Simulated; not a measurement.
# YB6: the cost of one run

Computed, not measured: unnamed code, DFT, r2SCAN, no spin polarisation, plane waves, PAW.

## Step 1: The system as given

Cell: a = 4.121 Å, b = 4.165 Å, c = 4.126 Å, α = 89.45°, β = 89.28°, γ = 88.68°. Nearest neighbours (Å): Y1: 24 B at 3.00 to 3.15; B2: 5 B at 1.65 to 1.78; B3: 5 B at 1.65 to 1.73; B4: 5 B at 1.65 to 1.75; B5: 5 B at 1.69 to 1.78; B6: 5 B at 1.70 to 1.75; B7: 5 B at 1.65 to 1.74.

Its coordinates follow in the input file.

It starts from an earlier solution of the starting cell (checkpoint.read).

## Step 2: The walk to rest

Contents of input.yaml:

```yaml
crystal:
  lattice:
    - [4.12101531, 0.04750345, 0.02591605]
    - [0.04750345, 4.16425509, 0.01985716]
    - [0.02591605, 0.01985716, 4.1263096]
  atoms:
    - { symbol: "Y", position: [0.006284, 0.001405, 0.99901] }
    - { symbol: B, position: [0.204887, 0.496156, 0.501995] }
    - { symbol: B, position: [0.49158, 0.213278, 0.497388] }
    - { symbol: B, position: [0.789958, 0.499095, 0.511788] }
    - { symbol: B, position: [0.50586, 0.797031, 0.496565] }
    - { symbol: B, position: [0.501493, 0.502747, 0.203244] }
    - { symbol: B, position: [0.497006, 0.492299, 0.788645] }
kpoints:
  mp_grid: { grid: [5, 4, 4], shift: [0.0, 0.0, 0.0] }
magnetization:
  spin_polarized: false
scf:
  occupations: { method: fermi_dirac, width: 0.05 }
  lower_state_search: "off"
hamiltonian:
  pseudopotentials: { kind: paw }
  xc: r2scan
basis:
  ecutwfc: 500
  fft_grid_basis: typed
relax:
  max_steps: 60
  cell: { p_target: 0.0 }
  f_tol: 0.03
output:
  forces: true
  stress: true
  eigenvalues: true
  populations: true
  elf: true
  write_potential: true
  volumetric_format: npy
  dos:
    e_range: [-12, 8]
    de: 0.05
    projected: { site_lists: { B: [B], "Y": ["Y"] } }
  bader: false
checkpoint:
  read: saved_state
```

Started as:

```
dft run input.yaml --threads 2 --pin off --max-ram 2560MiB --backend cpu --events-out ev --progress --plain --runs-dir out
```

What time and memory should one allow on 2 threads of an x86-64 CPU, shared host?

About 23 s, with a peak of 0.55 GiB.
